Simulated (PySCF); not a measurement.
**One shape, several levels: SiH2 (SMILES [SiH2])**

Wanted: a comparison of 6 runs (PBE/SBKJC, PBE0/SBKJC, SVWN5/SBKJC, wB97X-V/SBKJC, NEVPT2(6,6)/SBKJC, UCCSD(T)/SBKJC) of SiH2. The job is set up through a Python script.

The calculation is run with PySCF 2.14.0.

8 further runs of the same task are left out: 8 set aside as unsound or not needed.

**What is known from experiment.**

Silylene is a bent molecule with a singlet ground state, in which silicon keeps a lone pair of largely s character and binds the two hydrogens mainly through its p orbitals, so that the H–Si–H angle lies close to a right angle. Reference works give this angle as 92.5° [1] and, for the effective r₀ structure, 92.1° [4]; the Si–H bond length is given as 0.1516 nm [1].

The compiled rotational constants of the ground vibrational level are A₀ = 8.096 cm⁻¹, B₀ = 7.021 cm⁻¹ and C₀ = 3.700 cm⁻¹ [4]. Zero-point motion lowers them slightly, by roughly 2% or less, from the constants of the static equilibrium geometry.

The lone pair also governs the lowest singlet excitation, Ã ¹B₁ ← X̃¹A₁, which promotes one of its electrons into the empty out-of-plane p orbital. Laser-induced fluorescence in silane or disilane plasmas uses excitation at 580 nm [5]. This wavelength pumps a single vibronic band, and is neither an absorption maximum nor a vertical excitation energy.

For the energy of forming the molecule from the elements, a reference work gives an enthalpy of 273 ± 2 kJ/mol for the singlet at 298 K [3]. Older compiled values are lower: kinetic work is quoted at 243, 248, 254 ± 5 and 256 ± 5 kJ/mol [1], and another compilation gives 245.2 ± 15 kJ/mol at 298 K [2]. Later work supports a value near 273 kJ/mol, which is therefore the one to set beside a calculation. The comparison requires the singlet state, since the triplet lies well above it. As compiled figures, these values suit a general check of structure and energetics better than a fine test of method.

Sources

[1] a printed reference work, on structures and heats of formation of silylenes
[2] a printed reference work, on heats of formation of free radicals
[3] a printed reference work, on enthalpies of formation of free radicals
[4] a printed reference work, on rotational constants and geometry of small molecules
[5] a printed reference work, on laser-induced fluorescence detection of plasma species

This is context; the session makes no direct comparison.

## Step 1: The system as given

SiH2: 3 atoms, total charge 0, spin state singlet. SMILES: `[SiH2]`. The Si1–H3 distance was set to 2.746 Å, away from the relaxed value. At this shape a bond of the SMILES string is far longer than usual.

Bond lengths: Si1–H2 1.525 Å.

## Step 2: The energy at PBE/SBKJC (core potential) (run 1)

input.py reads:

```python
from pyscf import gto, dft

mol = gto.Mole()
mol.atom = [
    ('Si', (-0.604883, 1.681273, -0.137358)),
    ('H', (0.726617, 1.791273, 0.598742)),
    ('H', (-0.349100, -1.047200, -0.308900)),
]
mol.verbose = 4
mol.max_memory = 1860
mol.ecp = {'Si': 'sbkjc'}
mol.basis = 'sbkjc'
mol.build()

calc0 = dft.RKS(mol, xc='pbe')
calc0.grids.level = 5
calc0.conv_tol = 1e-10
calc0.kernel()
if not calc0.converged:
    calc0 = calc0.newton().run(calc0.mo_coeff, calc0.mo_occ)

e_tot = calc0.e_tot
print(f'total energy: {e_tot:.8f} hartree')
```

Launch:

```
$ OMP_NUM_THREADS=1 python input.py
```

Log:

```text
PySCF version 2.14.0

[INPUT] num. atoms = 3
[INPUT] num. electrons = 6
[INPUT] charge = 0
[INPUT] spin (= nelec alpha-beta = 2S) = 0
[INPUT] symmetry False subgroup None
[INPUT] Mole.unit = angstrom
[INPUT] Symbol           X                Y                Z      unit          X                Y                Z       unit  Magmom
[INPUT]  1 Si    -0.604883000000   1.681273000000  -0.137358000000 AA   -1.143063207405   3.177145510626  -0.259569001018 Bohr   0.0
[INPUT]  2 H      0.726617000000   1.791273000000   0.598742000000 AA    1.373107127453   3.385015384328   1.131458399274 Bohr   0.0
[INPUT]  3 H     -0.349100000000  -1.047200000000  -0.308900000000 AA   -0.659703390086  -1.978921197645  -0.583736399878 Bohr   0.0

[... 63 lines left out ...]
converged SCF energy = -4.86875689913505
total energy: -4.86875690 hartree
```

Wall time 1.1 s (1 thread of Arm Neoverse V2, shared host); peak memory 0.15 GiB.

## Step 3: The energy at PBE0/SBKJC (core potential) (run 2)

calc.py reads:

```python
from pyscf import gto, dft

molecule = gto.Mole()
molecule.atom = [
    ('Si', (-0.604883, 1.681273, -0.137358)),
    ('H', (0.726617, 1.791273, 0.598742)),
    ('H', (-0.349100, -1.047200, -0.308900)),
]
molecule.basis = 'sbkjc'
molecule.verbose = 4
molecule.ecp = {'Si': 'sbkjc'}
molecule.max_memory = 1860
molecule.build()

mf = dft.RKS(molecule)
mf.xc = 'pbe0'
mf.conv_tol = 1e-10
mf.grids.level = 5
mf.kernel()
if not mf.converged:
    mf = mf.newton().run(mf.mo_coeff, mf.mo_occ)

energy = mf.e_tot
print('Final energy', energy)
```

Launch:

```
$ OMP_NUM_THREADS=1 python calc.py
```

Log:

```text
PySCF version 2.14.0

[INPUT] num. atoms = 3
[INPUT] num. electrons = 6
[INPUT] charge = 0
[INPUT] spin (= nelec alpha-beta = 2S) = 0
[INPUT] symmetry False subgroup None
[INPUT] Mole.unit = angstrom
[INPUT] Symbol           X                Y                Z      unit          X                Y                Z       unit  Magmom
[INPUT]  1 Si    -0.604883000000   1.681273000000  -0.137358000000 AA   -1.143063207405   3.177145510626  -0.259569001018 Bohr   0.0
[INPUT]  2 H      0.726617000000   1.791273000000   0.598742000000 AA    1.373107127453   3.385015384328   1.131458399274 Bohr   0.0
[INPUT]  3 H     -0.349100000000  -1.047200000000  -0.308900000000 AA   -0.659703390086  -1.978921197645  -0.583736399878 Bohr   0.0

[... 59 lines left out ...]
converged SCF energy = -4.85836824339248
Final energy -4.858368243392478
```

Wall time 1.1 s (1 thread of Arm Neoverse V2, shared host); peak memory 0.15 GiB.

Runs 3 to 5 aren't shown in full; the table further down has their settings and results.

## Step 4: The energy at UCCSD(T)/SBKJC (core potential) (run 6)

job.py reads:

```python
from pyscf import gto, cc

system = gto.M(
    atom='''
Si      -0.604883       1.681273      -0.137358
H        0.726617       1.791273       0.598742
H       -0.349100      -1.047200      -0.308900
''',
    charge=0,
    verbose=3,
    spin=0,
    ecp={'Si': 'sbkjc'},
    basis='sbkjc',
    max_memory=1860,
)

mf = system.UHF()
mf.conv_tol = 1e-10
mf.kernel()
if not mf.converged:
    mf = mf.newton().run(mf.mo_coeff, mf.mo_occ)
for _ in range(3):
    mo, _, stable, _ = mf.stability(return_status=True)
    if stable:
        break
    mf.kernel(mf.make_rdm1(mo, mf.mo_occ))

mycc = cc.CCSD(mf)
mycc.kernel()
e_t = mycc.ccsd_t()
e_final = mycc.e_tot + e_t
print(f'total energy: {e_final:.8f} hartree')
```

Launch:

```
$ OMP_NUM_THREADS=1 python job.py
```

Log:

```text
converged SCF energy = -4.68531075055884  <S^2> = 1.1324275e-13  2S+1 = 1
<class 'pyscf.scf.uhf.UHF'> wavefunction is stable in the internal stability analysis
E(UCCSD) = -4.785093395693655  E_corr = -0.09978264513481072
UCCSD(T) correction = -0.00131153739729299
total energy: -4.78640493 hartree
```

Wall time 0.68 s (1 thread of Arm Neoverse V2, shared host); peak memory 0.12 GiB.

## Step 5: Overview of the runs

| run | level | nlc grid | integration grid | energy (Eh) | dipole moment (D) of the reference | HOMO energy (eV) | LUMO energy (eV) | wall time |
| --- | --- | --- | --- | --- | --- | --- | --- | --- |
| 1 | PBE/SBKJC (core potential) | – | 5 | -4.868757 | 1.86 | -5.51 | -4.58 | 1.1 s |
| 2 | PBE0/SBKJC (core potential) | – | 5 | -4.858368 | 1.98 | -6.35 | -3.76 | 1.1 s |
| 3 | SVWN5/SBKJC (core potential) | – | 5 | -4.823556 | 1.73 | -5.51 | -4.63 | 0.97 s |
| 4 | wB97X-V/SBKJC (core potential) | 1 | 5 | -4.843108 | 2.19 | -8.28 | -1.65 | 5.7 s |
| 5 | NEVPT2(6,6)/SBKJC (core potential) | – | – | -4.783429 | 2.60 | -8.06 | -0.70 | 1.1 s |
| 6 | UCCSD(T)/SBKJC (core potential) | – | – | -4.786405 | 2.60 | -8.06 | -0.70 | 0.68 s |

## Step 6: What came out

```
                                    quantity        value
                         run 6: total energy  -4.78640 Eh
 run 6: dipole moment (Hartree–Fock density)       2.60 D
  run 6: HOMO energy (Hartree–Fock orbitals)     -8.06 eV
  run 6: LUMO energy (Hartree–Fock orbitals)     -0.70 eV
run 6: HOMO–LUMO gap (Hartree–Fock orbitals)      7.36 eV
                   run 6: correlation energy   -101.1 mEh
                       run 6: (T) correction    -1.31 mEh
                        run 6: T1 diagnostic        0.040
```

In words: Over runs 1, 2, 3, 4 the dipole moment (its size) runs from 1.73 D (SVWN5/SBKJC) to 2.19 D (wB97X-V/SBKJC). Over runs 1, 2, 3, 4 the HOMO–LUMO gap runs from 0.88 eV (SVWN5/SBKJC) to 6.63 eV (wB97X-V/SBKJC). Totals of different functionals can't be ranked against each other. In runs 1, 2, 3, 4 a closed-shell determinant meets a far-stretched bond, which it describes badly. All runs together took 11 s, the longest 5.7 s.
